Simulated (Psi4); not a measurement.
# CrCl2O2 (SMILES [O]=[Cr](=[O])([Cl])[Cl]) at MP2/def2-SVP

What is the energy change on altering one bond length of CrCl2O2 at MP2/def2-SVP? 

Program for the calculation: Psi4 1.11.

8 further runs of the same task are left out: 8 that didn't finish.

**Experimental background.**

All values here refer to the gas-phase molecule and come from reference works, so they suit a general check of a calculation better than a fine test.

The compiled enthalpy of formation from the elements is −127.68 kcal/mol at 0 K and −128.6 kcal/mol at 298.15 K [1]. The 0 K value is the closer counterpart of a calculated reaction energy, but it includes zero-point motion, which makes it less negative than a static result by roughly 1–2 kcal/mol.

Photoelectron spectroscopy gives ionisations from ligand np orbitals (chlorine 3p and oxygen 2p) at 12.73, 13.8, 14.2 and 14.8 eV [2]. The first ionisation energy of the molecule is usually put near 12 eV, so none of these four should be taken for it.

In the electronic spectrum, two bands are assigned to charge transfer from ligand np orbitals into chromium 3d π* orbitals, with maxima at 3.04 and 4.21 eV [2]. A second compilation, drawing on work of 1968, describes the absorption as a continuum with peaks at 400 and 290 nm [3], or about 3.1 and 4.3 eV. The two descriptions differ by less than 0.1 eV for either feature. These are positions of maximum absorption, to be compared with vertical excitation energies that carry appreciable intensity, and not with the onset of absorption or with the lowest excited state.

The electric dipole moment is listed as 0.47 D [4]. It is small because the contributions of the Cr–O and Cr–Cl bonds largely cancel in the near-tetrahedral molecule.

Sources

[1] a printed reference work, on standard thermodynamic properties of inorganic substances
[2] a printed reference work, on electronic spectra of transition-metal halide and oxide molecules
[3] a printed reference work, on UV-visible absorption of metal halide vapours
[4] a printed reference work, on dipole moments and liquid properties of inorganic substances

This is context; the session makes no direct comparison.

## Step 1: Starting point

CrCl2O2 has 5 atoms, charge 0, and is taken as a singlet. SMILES: `[O]=[Cr](=[O])([Cl])[Cl]`. The shape is that of a PBE0-D4/def2-TZVP optimisation.

Bond lengths: O1–Cr2 1.536 Å, Cr2–O3 1.536 Å, Cr2–Cl4 2.104 Å, Cr2–Cl5 2.104 Å. Angles: O1–Cr2–O3 109.0°, O1–Cr2–Cl4 109.3°, O1–Cr2–Cl5 109.3°, O3–Cr2–Cl4 109.3°, O3–Cr2–Cl5 109.3°, Cl4–Cr2–Cl5 110.7°.

## Step 2: The energy at MP2/def2-SVP

input.inp

```
memory 2200 MB

molecule molecule1 {
  0 1
  O      0.374570    -0.043450     1.565000
  Cr     0.078670    -0.072270     0.057880
  O      0.938460    -1.162700    -0.599050
  Cl    -1.956170    -0.516920    -0.242370
  Cl     0.564460     1.795340    -0.781470
  units angstrom
  symmetry c1
}

set basis def2-SVP
set puream true
set e_convergence 1e-09
set d_convergence 1e-08
set scf_type pk
set num_frozen_docc 17
set mp2_type conv

energy('mp2')
```

On the command line:

```sh
$ psi4 -i input.inp -o input.out -n 1
```

input.out:

```text
[...]
  Running in c1 symmetry.
[...]
  Nuclear repulsion =  491.551494877861444
[...]
  Multiplicity = 1
[...]
  Nalpha       = 37
  Nbeta        = 37
[...]
    Number of basis functions: 95
[...]
   @RHF iter   1: -2110.87181823696665   -8.20309e-01   9.57706e-03 DIIS/ADIIS
[...]
   @RHF iter  23: -2111.21726025158205   -4.09273e-12   9.71355e-09 DIIS
[...]
    Orbital Energies [Eh]
    ---------------------
    Doubly Occupied:
       1A   -221.044352     2A   -104.837934     3A   -104.837889
       4A    -26.898624     5A    -22.835476     6A    -22.833441
       7A    -22.831242     8A    -20.699995     9A    -20.699993
      10A    -10.601582    11A    -10.601578    12A     -8.075936
      13A     -8.075931    14A     -8.073085    15A     -8.073081
      16A     -8.072775    17A     -8.072768    18A     -3.812712
      19A     -2.576139    20A     -2.561799    21A     -2.544617
      22A     -1.332007    23A     -1.318315    24A     -1.119261
      25A     -1.111630    26A     -0.707274    27A     -0.704436
      28A     -0.646620    29A     -0.640485    30A     -0.628771
      31A     -0.572918    32A     -0.563379    33A     -0.545515
      34A     -0.528204    35A     -0.503652    36A     -0.486215
[...]
  @RHF Final Energy: -2111.21726025158205
   => Energetics <=
    Nuclear Repulsion Energy =            491.5514948778614439
    One-Electron Energy =               -3884.4431953558469104
    Two-Electron Energy =                1281.6744402264032487
    Total Energy =                      -2111.2172602515820472
[...]
 Multipole Moments:
 ------------------------------------------------------------------------------------
     Multipole            Electronic (a.u.)      Nuclear  (a.u.)        Total (a.u.)
 ------------------------------------------------------------------------------------
 L = 1.  Multiply by 2.5417464519 to convert [e a0] to [Debye]
 Dipole X            :         -0.3080790            0.1377881           -0.1702909
 Dipole Y            :          0.2829812           -0.1265672            0.1564140
 Dipole Z            :         -0.2265975            0.1013534           -0.1252441
 Magnitude           :                                                    0.2629647
[...]
	SCS-MP2 Total Energy (a.u.)        : -2112.53511393342023
	SOS-MP2 Total Energy (a.u.)        : -2112.38218737355828
	SCSN-MP2 Total Energy (a.u.)       : -2112.02471248765232
[...]
	SOS-PI-MP2 Total Energy (a.u.)     : -2112.57634189388773
[...]
	MP2 Total Energy (a.u.)            : -2112.64681253281424
[...]
```

It took 11 s on 1 thread of Intel Xeon Platinum 8259CL at 2.50GHz (Skylake/Cascade Lake), shared host; peak memory 0.53 GiB.

## Step 3: The distorted shape

run.py

```python
import psi4

psi4.set_memory(2200000000)
psi4.set_num_threads(1)
psi4.set_output_file('output.dat', False)

geom = psi4.geometry("""
0 1
O
Cr 1 1.536163
O 2 1.536175 1 108.96934
Cl 2 2.104385 1 109.28103 3 119.35059
Cl 2 2.4201 1 109.28086 3 -119.35028
symmetry c1
no_reorient
no_com
""")

psi4.set_options({
    'basis': 'def2-SVP',
    'reference': 'rhf',
    'puream': True,
    'e_convergence': 1e-09,
    'd_convergence': 1e-08,
    'scf_type': 'pk',
    'num_frozen_docc': 17,
    'mp2_type': 'conv',
})

result = psi4.energy('mp2')
print(f'mp2 energy: {result:.10f} Eh')
```

On the command line:

```sh
$ python run.py
```

output.dat:

```text
[...]
  Running in c1 symmetry.
[...]
  Nuclear repulsion =  470.913849300130551
[...]
  Multiplicity = 1
[...]
  Nalpha       = 37
  Nbeta        = 37
[...]
    Number of basis functions: 95
[...]
   @RHF iter   1: -2110.78520023515875   -1.03464e+00   1.04060e-02 DIIS/ADIIS
[...]
   @RHF iter  30: -2111.19899193538959   -2.27374e-11   8.55381e-09 DIIS
[...]
    Orbital Energies [Eh]
    ---------------------
    Doubly Occupied:
       1A   -221.060493     2A   -104.850826     3A   -104.811051
       4A    -26.912709     5A    -22.850065     6A    -22.848299
       7A    -22.844968     8A    -20.719777     9A    -20.719773
      10A    -10.614306    11A    -10.569778    12A     -8.088615
      13A     -8.085779    14A     -8.085426    15A     -8.044189
      16A     -8.041547    17A     -8.041416    18A     -3.822942
      19A     -2.588126    20A     -2.571846    21A     -2.550922
      22A     -1.347784    23A     -1.334188    24A     -1.126780
      25A     -1.065618    26A     -0.721609    27A     -0.717690
      28A     -0.652265    29A     -0.646591    30A     -0.638326
      31A     -0.587022    32A     -0.562058    33A     -0.521574
      34A     -0.507522    35A     -0.502646    36A     -0.466303
[...]
  @RHF Final Energy: -2111.19899193538959
   => Energetics <=
    Nuclear Repulsion Energy =            470.9138493001305505
    One-Electron Energy =               -3843.0568306076820591
    Two-Electron Energy =                1260.9439893721621502
    Total Energy =                      -2111.1989919353891310
[...]
 Multipole Moments:
 ------------------------------------------------------------------------------------
     Multipole            Electronic (a.u.)      Nuclear  (a.u.)        Total (a.u.)
 ------------------------------------------------------------------------------------
 L = 1.  Multiply by 2.5417464519 to convert [e a0] to [Debye]
 Dipole X            :          0.5629739           -0.0895237            0.4734502
 Dipole Y            :          0.0867068           -0.1228644           -0.0361577
 Dipole Z            :          0.0618539           -0.0876762           -0.0258223
 Magnitude           :                                                    0.4755305
[...]
	SCS-MP2 Total Energy (a.u.)        : -2112.52510546140502
	SOS-MP2 Total Energy (a.u.)        : -2112.37233249045448
	SCSN-MP2 Total Energy (a.u.)       : -2112.00563322200878
[...]
	SOS-PI-MP2 Total Energy (a.u.)     : -2112.56788924963166
[...]
	MP2 Total Energy (a.u.)            : -2112.63509464412891
[...]
```

The script printed:

```text
mp2 energy: -2112.6350946441 Eh
```

Wall time 11 s (1 thread of Intel Xeon Platinum 8259CL at 2.50GHz (Skylake/Cascade Lake), shared host); peak memory 0.53 GiB.

## Step 4: Outcome

Level: MP2/def2-SVP, 17 core orbitals frozen.

| quantity | value |
| --- | --- |
| first shape: total energy | -2112.64681 Eh |
| first shape: HOMO energy (Hartree–Fock orbitals) | -12.99 eV |
| first shape: LUMO energy (Hartree–Fock orbitals) | -1.54 eV |
| first shape: HOMO–LUMO gap (Hartree–Fock orbitals) | 11.45 eV |
| first shape: correlation energy (17 core orbitals frozen) | -1429.6 mEh |
| distorted shape: total energy | -2112.63509 Eh |
| distorted shape: HOMO energy (Hartree–Fock orbitals) | -12.62 eV |
| distorted shape: LUMO energy (Hartree–Fock orbitals) | -2.53 eV |
| distorted shape: HOMO–LUMO gap (Hartree–Fock orbitals) | 10.09 eV |
| distorted shape: correlation energy (17 core orbitals frozen) | -1436.1 mEh |
| energy change with the Cr2–Cl5 bond stretched from 2.104 to 2.420 Å | 0.319 eV |

In words: With the Cr2–Cl5 bond stretched from 2.104 to 2.420 Å the energy rises by 0.32 eV (30.8 kJ/mol). The first shape isn't relaxed at this level, so the change isn't measured from a minimum.
